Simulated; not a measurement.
# AlBr: the potential curve near its minimum, part 3 of 3

Aim: the potential curve near its minimum, for AlBr, with the cost of each level.

Gaussian bases. The steps go on from the part before.

## Step 41: Bond length 2.1328 Å, CCSD(T)/def2-QZVPP

input.yaml reads:

```yaml
crystal:
  periodic: [false, false, false]
  atoms:
    - { symbol: Al, position_ang: [0.0, 0.0, 0.0] }
    - { symbol: Br, position_ang: [0.0, 0.0, 2.1328] }
basis:
  gaussian: { orbitals: def2-QZVPP.json }
correlation:
  method: ccsd_t
```

Run with:

```bash
$ dft run input.yaml --threads 2 --pin off --max-ram 5120MiB --backend cpu --events-out ev --progress --plain --runs-dir out
```

The program printed, shortened:

```text
Warning: RAYON_NUM_THREADS=2 ignored (pool sized by the plan → 2); use --threads N
[...]
Functional definition: HF
[...]
1007 factors; integrals over basis functions are off by at most 1.1e-3 eV
[...]
mean field -76585.03571615 eV, -2814.4481513669 hartree, gradient 2.4e-6 eV, S^2 0.000000; 0 other end points of the search recorded, 0 dependent functions left out
14 core orbitals not correlated: weight in the atoms' cores, before any rotation towards them, 0.997 or more for the frozen orbitals, at most 0.003 for the correlated occupied ones
reference -76585.03571615 eV, -2814.4481513669 hartree; 10, 10 occupied and 135, 135 virtual orbitals, 1007 factors
second order -17.70433927 eV of doubles, -0.00000000 eV of singles
cycle   1  -17.09489347 eV  change    6.1e-1 eV  update   7.4e-2
[...]
cycle   8  -17.46609175 eV  change    6.7e-6 eV  update   2.1e-5
perturbative correction -0.45341738 eV, -0.0166627813 hartree
Total energy: -76602.95522528 eV, -2815.1066811810 hartree
```

Wall time 5.4 s (2 threads of Intel Xeon Platinum 8488C (Sapphire Rapids), shared host); peak memory 0.69 GiB.

## Step 42: Bond length 2.214 Å, CCSD(T)/def2-QZVPP

Edit input.yaml of step 41 so:

```diff
@@ -4,3 +4,3 @@
     - { symbol: Al, position_ang: [0.0, 0.0, 0.0] }
-    - { symbol: Br, position_ang: [0.0, 0.0, 2.1328] }
+    - { symbol: Br, position_ang: [0.0, 0.0, 2.214] }
 basis:
```

Run with:

```bash
$ dft run input.yaml --threads 2 --pin off --max-ram 5120MiB --backend cpu --events-out ev --progress --plain --runs-dir out
```

The program printed, shortened:

```text
Warning: RAYON_NUM_THREADS=2 ignored (pool sized by the plan → 2); use --threads N
[...]
[... 1 set-up line as earlier in the session ...]
[...]
1009 factors; integrals over basis functions are off by at most 9.5e-4 eV
[...]
mean field -76585.20918904 eV, -2814.4545263780 hartree, gradient 3.0e-6 eV, S^2 0.000000; 0 other end points of the search recorded, 0 dependent functions left out
14 core orbitals not correlated: weight in the atoms' cores, before any rotation towards them, 0.999 or more for the frozen orbitals, at most 0.001 for the correlated occupied ones
reference -76585.20918904 eV, -2814.4545263780 hartree; 10, 10 occupied and 135, 135 virtual orbitals, 1009 factors
second order -17.68347482 eV of doubles, -0.00000000 eV of singles
cycle   1  -17.07708179 eV  change    6.1e-1 eV  update   7.4e-2
[...]
cycle   8  -17.44952183 eV  change    1.6e-5 eV  update   2.2e-5
perturbative correction -0.45436455 eV, -0.0166975893 hartree
Total energy: -76603.11307542 eV, -2815.1124820667 hartree
```

It took 5.3 s on 2 threads of Intel Xeon Platinum 8488C (Sapphire Rapids), shared host; peak memory 0.7 GiB.

## Step 43: Bond length 2.2719 Å, CCSD(T)/def2-QZVPP

Edit input.yaml of step 42 so:

```diff
@@ -4,3 +4,3 @@
     - { symbol: Al, position_ang: [0.0, 0.0, 0.0] }
-    - { symbol: Br, position_ang: [0.0, 0.0, 2.214] }
+    - { symbol: Br, position_ang: [0.0, 0.0, 2.2719] }
 basis:
```

Run with:

```bash
$ dft run input.yaml --threads 2 --pin off --max-ram 5120MiB --backend cpu --events-out ev --progress --plain --runs-dir out
```

The program printed, shortened:

```text
Warning: RAYON_NUM_THREADS=2 ignored (pool sized by the plan → 2); use --threads N
[...]
[... 1 set-up line as earlier in the session ...]
[...]
1009 factors; integrals over basis functions are off by at most 1.1e-3 eV
[...]
mean field -76585.26718008 eV, -2814.4566575095 hartree, gradient 3.5e-6 eV, S^2 0.000000; 0 other end points of the search recorded, 0 dependent functions left out
14 core orbitals not correlated: weight in the atoms' cores, before any rotation towards them, 1.000 or more for the frozen orbitals, at most 0.000 for the correlated occupied ones
reference -76585.26718008 eV, -2814.4566575095 hartree; 10, 10 occupied and 135, 135 virtual orbitals, 1009 factors
second order -17.66840113 eV of doubles, -0.00000000 eV of singles
cycle   1  -17.06389706 eV  change    6.0e-1 eV  update   7.5e-2
[...]
cycle   8  -17.43713300 eV  change    2.4e-5 eV  update   2.3e-5
perturbative correction -0.45499604 eV, -0.0167207961 hartree
Total energy: -76603.15930913 eV, -2815.1141811241 hartree
```

Run time: 5.4 s. Hardware: 2 threads of Intel Xeon Platinum 8488C (Sapphire Rapids), shared host; peak memory 0.7 GiB.

## Step 44: Bond length 2.3183 Å, CCSD(T)/def2-QZVPP

Edit input.yaml of step 43 so:

```diff
@@ -4,3 +4,3 @@
     - { symbol: Al, position_ang: [0.0, 0.0, 0.0] }
-    - { symbol: Br, position_ang: [0.0, 0.0, 2.2719] }
+    - { symbol: Br, position_ang: [0.0, 0.0, 2.3183] }
 basis:
```

Run with:

```bash
$ dft run input.yaml --threads 2 --pin off --max-ram 5120MiB --backend cpu --events-out ev --progress --plain --runs-dir out
```

The program printed, shortened:

```text
Warning: RAYON_NUM_THREADS=2 ignored (pool sized by the plan → 2); use --threads N
[...]
[... 1 set-up line as earlier in the session ...]
[...]
1010 factors; integrals over basis functions are off by at most 7.7e-4 eV
[...]
mean field -76585.28289293 eV, -2814.4572349459 hartree, gradient 8.1e-6 eV, S^2 0.000000; 0 other end points of the search recorded, 0 dependent functions left out
14 core orbitals not correlated: weight in the atoms' cores, before any rotation towards them, 1.000 or more for the frozen orbitals, at most 0.000 for the correlated occupied ones
reference -76585.28289293 eV, -2814.4572349459 hartree; 10, 10 occupied and 135, 135 virtual orbitals, 1010 factors
second order -17.65636373 eV of doubles, -0.00000000 eV of singles
cycle   1  -17.05321267 eV  change    6.0e-1 eV  update   7.5e-2
[...]
cycle   9  -17.42706442 eV  change   -1.9e-5 eV  update   7.9e-6
perturbative correction -0.45546227 eV, -0.0167379295 hartree
Total energy: -76603.16541961 eV, -2815.1144056803 hartree
```

It took 5.7 s on 2 threads of Intel Xeon Platinum 8488C (Sapphire Rapids), shared host; peak memory 0.7 GiB.

## Step 45: Bond length 2.3763 Å, CCSD(T)/def2-QZVPP

Edit input.yaml of step 44 so:

```diff
@@ -4,3 +4,3 @@
     - { symbol: Al, position_ang: [0.0, 0.0, 0.0] }
-    - { symbol: Br, position_ang: [0.0, 0.0, 2.3183] }
+    - { symbol: Br, position_ang: [0.0, 0.0, 2.3763] }
 basis:
```

Run with:

```bash
$ dft run input.yaml --threads 2 --pin off --max-ram 5120MiB --backend cpu --events-out ev --progress --plain --runs-dir out
```

The program printed, shortened:

```text
Warning: RAYON_NUM_THREADS=2 ignored (pool sized by the plan → 2); use --threads N
[...]
[... 1 set-up line as earlier in the session ...]
[...]
1010 factors; integrals over basis functions are off by at most 6.3e-4 eV
[...]
mean field -76585.27165780 eV, -2814.4568220624 hartree, gradient 9.5e-6 eV, S^2 0.000000; 0 other end points of the search recorded, 0 dependent functions left out
14 core orbitals not correlated: weight in the atoms' cores, before any rotation towards them, 1.000 or more for the frozen orbitals, at most 0.000 for the correlated occupied ones
reference -76585.27165780 eV, -2814.4568220624 hartree; 10, 10 occupied and 135, 135 virtual orbitals, 1010 factors
second order -17.64171345 eV of doubles, -0.00000000 eV of singles
cycle   1  -17.04005993 eV  change    6.0e-1 eV  update   7.5e-2
[...]
cycle   9  -17.41462710 eV  change   -2.1e-5 eV  update   9.9e-6
perturbative correction -0.45598441 eV, -0.0167571181 hartree
Total energy: -76603.14226931 eV, -2815.1135549223 hartree
```

Run time: 5.5 s. Hardware: 2 threads of Intel Xeon Platinum 8488C (Sapphire Rapids), shared host; peak memory 0.69 GiB.

## Step 46: Bond length 2.4458 Å, CCSD(T)/def2-QZVPP

Edit input.yaml of step 45 so:

```diff
@@ -4,3 +4,3 @@
     - { symbol: Al, position_ang: [0.0, 0.0, 0.0] }
-    - { symbol: Br, position_ang: [0.0, 0.0, 2.3763] }
+    - { symbol: Br, position_ang: [0.0, 0.0, 2.4458] }
 basis:
```

Run with:

```bash
$ dft run input.yaml --threads 2 --pin off --max-ram 5120MiB --backend cpu --events-out ev --progress --plain --runs-dir out
```

The program printed, shortened:

```text
Warning: RAYON_NUM_THREADS=2 ignored (pool sized by the plan → 2); use --threads N
[...]
[... 1 set-up line as earlier in the session ...]
[...]
1010 factors; integrals over basis functions are off by at most 4.9e-4 eV
[...]
mean field -76585.22264628 eV, -2814.4550209224 hartree, gradient 1.6e-6 eV, S^2 0.000000; 0 other end points of the search recorded, 0 dependent functions left out
14 core orbitals not correlated: weight in the atoms' cores, before any rotation towards them, 1.000 or more for the frozen orbitals, at most 0.000 for the correlated occupied ones
reference -76585.22264628 eV, -2814.4550209224 hartree; 10, 10 occupied and 135, 135 virtual orbitals, 1010 factors
second order -17.62483747 eV of doubles, -0.00000000 eV of singles
cycle   1  -17.02473380 eV  change    6.0e-1 eV  update   7.5e-2
[...]
cycle  10  -17.40012958 eV  change    2.0e-6 eV  update   5.1e-6
perturbative correction -0.45650518 eV, -0.0167762560 hartree
Total energy: -76603.07928104 eV, -2815.1112401463 hartree
```

Wall time 5.6 s (2 threads of Intel Xeon Platinum 8488C (Sapphire Rapids), shared host); peak memory 0.69 GiB.

## Step 47: Bond length 2.527 Å, CCSD(T)/def2-QZVPP

Edit input.yaml of step 46 so:

```diff
@@ -4,3 +4,3 @@
     - { symbol: Al, position_ang: [0.0, 0.0, 0.0] }
-    - { symbol: Br, position_ang: [0.0, 0.0, 2.4458] }
+    - { symbol: Br, position_ang: [0.0, 0.0, 2.527] }
 basis:
```

Run with:

```bash
$ dft run input.yaml --threads 2 --pin off --max-ram 5120MiB --backend cpu --events-out ev --progress --plain --runs-dir out
```

The program printed, shortened:

```text
Warning: RAYON_NUM_THREADS=2 ignored (pool sized by the plan → 2); use --threads N
[...]
[... 1 set-up line as earlier in the session ...]
[...]
1010 factors; integrals over basis functions are off by at most 4.6e-4 eV
[...]
mean field -76585.12892723 eV, -2814.4515768108 hartree, gradient 2.2e-6 eV, S^2 0.000000; 0 other end points of the search recorded, 0 dependent functions left out
14 core orbitals not correlated: weight in the atoms' cores, before any rotation towards them, 1.000 or more for the frozen orbitals, at most 0.000 for the correlated occupied ones
reference -76585.12892723 eV, -2814.4515768108 hartree; 10, 10 occupied and 135, 135 virtual orbitals, 1010 factors
second order -17.60596482 eV of doubles, -0.00000000 eV of singles
cycle   1  -17.00741869 eV  change    6.0e-1 eV  update   7.6e-2
[...]
cycle  10  -17.38377386 eV  change    2.1e-6 eV  update   6.7e-6
perturbative correction -0.45693818 eV, -0.0167921684 hartree
Total energy: -76602.96963927 eV, -2815.1072108854 hartree
```

Run time: 5.8 s. Hardware: 2 threads of Intel Xeon Platinum 8488C (Sapphire Rapids), shared host; peak memory 0.69 GiB.

## Step 48: Bond length 2.6429 Å, CCSD(T)/def2-QZVPP

Edit input.yaml of step 47 so:

```diff
@@ -4,3 +4,3 @@
     - { symbol: Al, position_ang: [0.0, 0.0, 0.0] }
-    - { symbol: Br, position_ang: [0.0, 0.0, 2.527] }
+    - { symbol: Br, position_ang: [0.0, 0.0, 2.6429] }
 basis:
```

Run with:

```bash
$ dft run input.yaml --threads 2 --pin off --max-ram 5120MiB --backend cpu --events-out ev --progress --plain --runs-dir out
```

The program printed, shortened:

```text
Warning: RAYON_NUM_THREADS=2 ignored (pool sized by the plan → 2); use --threads N
[...]
[... 1 set-up line as earlier in the session ...]
[...]
1008 factors; integrals over basis functions are off by at most 8.1e-4 eV
[...]
mean field -76584.94950479 eV, -2814.4449831577 hartree, gradient 1.7e-6 eV, S^2 0.000000; 0 other end points of the search recorded, 0 dependent functions left out
14 core orbitals not correlated: weight in the atoms' cores, before any rotation towards them, 1.000 or more for the frozen orbitals, at most 0.000 for the correlated occupied ones
reference -76584.94950479 eV, -2814.4449831577 hartree; 10, 10 occupied and 135, 135 virtual orbitals, 1008 factors
second order -17.58021070 eV of doubles, -0.00000000 eV of singles
cycle   1  -16.98359768 eV  change    6.0e-1 eV  update   7.6e-2
[...]
cycle  10  -17.36135807 eV  change    1.4e-7 eV  update   8.7e-6
perturbative correction -0.45717252 eV, -0.0168007802 hartree
Total energy: -76602.76803537 eV, -2815.0998020789 hartree
```

Run time: 5.8 s. Hardware: 2 threads of Intel Xeon Platinum 8488C (Sapphire Rapids), shared host; peak memory 0.69 GiB.

## Step 49: Geometries side by side

```
             level  Al1–Br2 (Å)  rotational constants (MHz)  dipole (D)  CPU time
PBE0-D4/def2-TZVPP       2.3183                      4676.5        1.68     5.1 s
```

Constants are for the commonest isotopes at the equilibrium geometry; times are CPU times of the relaxations.

## Step 50: The curves

Energy above each level's lowest point, in eV:

```
bond length (Å)  PBE0-D4/def2-QZVPP  PBE-D4/def2-QZVPP  r2SCAN-D4/def2-QZVPP  B3LYP-D4/def2-QZVPP  CCSD(T)/def2-QZVPP
         2.0401              0.5708             0.6219                0.5679               0.6202              0.5616
         2.1328              0.2179             0.2521                0.2154               0.2511              0.2102
          2.214              0.0595             0.0786                0.0580               0.0782              0.0523
         2.2719              0.0100             0.0184                0.0093               0.0183              0.0061
         2.3183              0.0000             0.0000                0.0000               0.0000              0.0000
         2.3763              0.0176             0.0072                0.0184               0.0071              0.0232
         2.4458              0.0732             0.0509                0.0749               0.0503              0.0861
          2.527              0.1741             0.1383                0.1763               0.1367              0.1958
         2.6429              0.3635             0.3095                0.3657               0.3056              0.3974
```

From a polynomial through each level's points:

```
               level  re (Å)  ωe (cm⁻¹)  CPU time of the points
  PBE0-D4/def2-QZVPP  2.3150        370                    20 s
   PBE-D4/def2-QZVPP  2.3333        358                    13 s
r2SCAN-D4/def2-QZVPP  2.3135        371                    23 s
 B3LYP-D4/def2-QZVPP  2.3334        357                    22 s
  CCSD(T)/def2-QZVPP  2.3065        383                    93 s
```

## Step 51: Outcome

What follows sums up all 3 parts.

| quantity | value |
| --- | --- |
| Al1–Br2 at PBE0-D4/def2-TZVPP | 2.318 Å |
| re, CCSD(T)/def2-QZVPP | 2.3065 Å |
| ωe, CCSD(T)/def2-QZVPP | 383 cm⁻¹ |

The geometry at PBE0-D4/def2-TZVPP gives a rotational constant B of 0.15599 cm⁻¹ for the commonest isotopes; measured is 0.1592 cm⁻¹ (a printed reference work, data compilation), a miss of -2.0 %. The minimum moves by 0.027 Å and the harmonic frequency by 26 cm⁻¹ across the levels.
